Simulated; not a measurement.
# GeH4 (germane): FCI/LANL2DZ (core potential, nuclear model gaussian)

What is the vertical singlet–triplet gap of GeH4 (germane) at FCI/LANL2DZ (core potential, nuclear model gaussian)? 

The results are computed with an electronic-structure code.

6 further runs of the same task are left out: 1 for a known fault of the program, 1 that didn't finish, 4 set aside as unsound or not needed.

**What is known from experiment.**

All the values below are taken from reference works and serve as general checks on a calculation rather than fine tests.

The Ge-H bond length of the tetrahedral molecule is given as 1.5251 Å, from infrared and Raman spectroscopy [2], and as 1.527 Å [1]. The two differ by about 0.002 Å, so either can serve as the reference for a computed geometry.

The fundamentals from vibrational spectroscopy are ν1 (a1) at 2106 cm⁻¹, ν2 (e) at 930.9 cm⁻¹, ν3 (t2) at 2113.6 cm⁻¹ and ν4 (t2) at 819.3 cm⁻¹ [3]. The antisymmetric stretch is also listed at 2114 cm⁻¹ [1]. In these older values the two stretches lie about 8 cm⁻¹ apart; later high-resolution work puts them closer still, within roughly 1 cm⁻¹, so their order is a poor test of a harmonic calculation. Against a static calculation, zero-point motion lengthens the bond by roughly 0.01 Å, and anharmonicity lowers the stretching fundamentals by roughly 80 cm⁻¹ from their harmonic values.

Soft X-ray absorption shows Ge 3p excitation lines at 124.7 and 129.7 eV [4]. These compare with energies of core-excited states, not with ground-state orbital energies.

The ⁷³Ge NMR shift is −283.7 ppm relative to Me4Ge [5], probably measured in the liquid or in solution rather than in the gas, so it is only a rough guide for the free molecule; a computed counterpart needs the shielding of both molecules at the same level of theory.

Two energies call for caution. The proton affinity, for formation of GeH5⁺, is 166.2 kcal/mol from work of 1980 [6]; it is tied to the scale of its time, and the later scale is higher. The first ionisation potential is listed as 11.33 eV [6], an old onset value well above the adiabatic threshold of about 10.5 eV from later photoionisation work, and it is not a sound reference for an adiabatic calculation.

Sources

[1] a printed reference work, on XH stretching frequencies of simple hydrides
[2] a printed reference work, on gas-phase molecular structures, bond lengths and angles
[3] a printed reference work, on vibrational frequencies of small polyatomic molecules
[4] a printed reference work, on synchrotron absorption and photoionization spectroscopy of molecules
[5] a printed reference work, on NMR chemical shifts of germanium, tin and lead
[6] a printed reference work, on gas-phase ion energetics and ionization potentials

This is context; the session makes no direct comparison.

### 1 Starting point

GeH4 has 5 atoms, charge 0, and is taken as a singlet. SMILES: `[GeH4]`. The shape is that of a PBE0-D4/def2-TZVP optimisation.

Bond lengths: Ge1–H2 1.534 Å, Ge1–H3 1.534 Å, Ge1–H4 1.534 Å, Ge1–H5 1.534 Å. Angles: H2–Ge1–H3 109.5°, H2–Ge1–H4 109.5°, H2–Ge1–H5 109.5°, H3–Ge1–H4 109.5°, H3–Ge1–H5 109.5°, H4–Ge1–H5 109.5°.

### 2 The energy at FCI/LANL2DZ (core potential, nuclear model gaussian)

Contents of in.yaml:

```yaml
crystal:
  periodic: [false, false, false]
  atoms:
    - {symbol: Ge, position_ang: [0.000100, 0.000100, -0.000000]}
    - {symbol: H, position_ang: [1.148100, -0.756300, 0.680600]}
    - {symbol: H, position_ang: [-1.238800, -0.030000, 0.904200]}
    - {symbol: H, position_ang: [-0.329200, -0.669100, -1.340600]}
    - {symbol: H, position_ang: [0.419800, 1.455400, -0.244100]}
basis:
  gaussian:
    orbitals: LANL2DZ.json
    nuclear_model: gaussian
correlation:
  method: fci
accuracy: high
```

The basis set LANL2DZ is read from a file made from the Basis Set Exchange's data (not shown).

Started as:

```bash
$ dft run in.yaml --threads 1 --pin off --max-ram 2610MiB --events-out events.jsonl --progress --plain --runs-dir runs
```

What it wrote:

```text
Warning: RAYON_NUM_THREADS=1 ignored (pool sized by the plan → 1); use --threads N
Functional definition: HF
  name "HF"
  exchange = exact_x
  correlation = 0
334 factors; integrals over basis functions are off by at most 8.8e-9 eV
mean field evaluation 1: about -160.9866 eV, gradient 6.8e0 eV
mean field evaluation 2: about -160.9660 eV, gradient 6.7e0 eV
mean field evaluation 4: about -161.2097 eV, gradient 1.4e-1 eV
mean field evaluation 8: about -161.2092 eV, gradient 1.0e-9 eV
mean field -161.20916439 eV, -5.9243275197 hartree, gradient 3.1e-8 eV, S^2 0.000000; 0 other end points of the search recorded, 0 dependent functions left out
reference -161.20916439 eV, -5.9243275197 hartree; 4, 4 occupied and 12, 12 virtual orbitals, 334 factors
state -163.46618331 eV, -6.0072714353 hartree
Total energy: -163.46618331 eV, -6.0072714353 hartree
```

Wall time 9.9 s (1 thread of Arm Neoverse V1, shared host); peak memory 0.31 GiB.

### 3 The triplet

Changes to in.yaml since step 2:

```diff
@@ -12,2 +12,5 @@
     nuclear_model: gaussian
+magnetization:
+  spin_polarized: true
+  initial_magnetization: 2
 correlation:
```

The basis set LANL2DZ is read from a file made from the Basis Set Exchange's data (not shown).

Started as:

```bash
$ dft run in.yaml --threads 1 --pin off --max-ram 2610MiB --events-out events.jsonl --progress --plain --runs-dir runs
```

What it wrote:

```text
Warning: RAYON_NUM_THREADS=1 ignored (pool sized by the plan → 1); use --threads N
[... 4 set-up lines as earlier in the session ...]
334 factors; integrals over basis functions are off by at most 8.8e-9 eV
mean field evaluation 1: about -150.4480 eV, gradient 7.3e0 eV
mean field evaluation 2: about -150.4466 eV, gradient 7.2e0 eV
mean field evaluation 4: about -151.1874 eV, gradient 1.5e0 eV
mean field evaluation 8: about -151.1938 eV, gradient 9.3e-1 eV
mean field evaluation 16: about -152.4596 eV, gradient 1.6e-4 eV
mean field evaluation 32: about -152.4598 eV, gradient 5.7e-3 eV
mean field evaluation 64: about -152.4590 eV, gradient 6.3e-2 eV
mean field -152.45999121 eV, -5.6028013361 hartree, gradient 2.8e-8 eV, S^2 2.004349; 7 other end points of the search recorded, 0 dependent functions left out
reference -152.43408591 eV, -5.6018493335 hartree; 5, 3 occupied and 11, 13 virtual orbitals, 334 factors
state -154.66168762 eV, -5.6837121866 hartree
Total energy: -154.66168762 eV, -5.6837121866 hartree
```

Wall time 45 s (1 thread of Arm Neoverse V1, shared host); peak memory 0.4 GiB.

### 4 Summary of results

At FCI/LANL2DZ (core potential, nuclear model gaussian):

| quantity | value |
| --- | --- |
| singlet: total energy | -6.00727 Eh |
| singlet: correlation energy | -82.9 mEh |
| triplet: total energy | -5.68371 Eh |
| triplet: correlation energy | -81.9 mEh |
| vertical energy of the triplet above the singlet | 8.804 eV |

What this shows: At this shape the triplet lies 8.80 eV (203 kcal/mol) above the singlet.
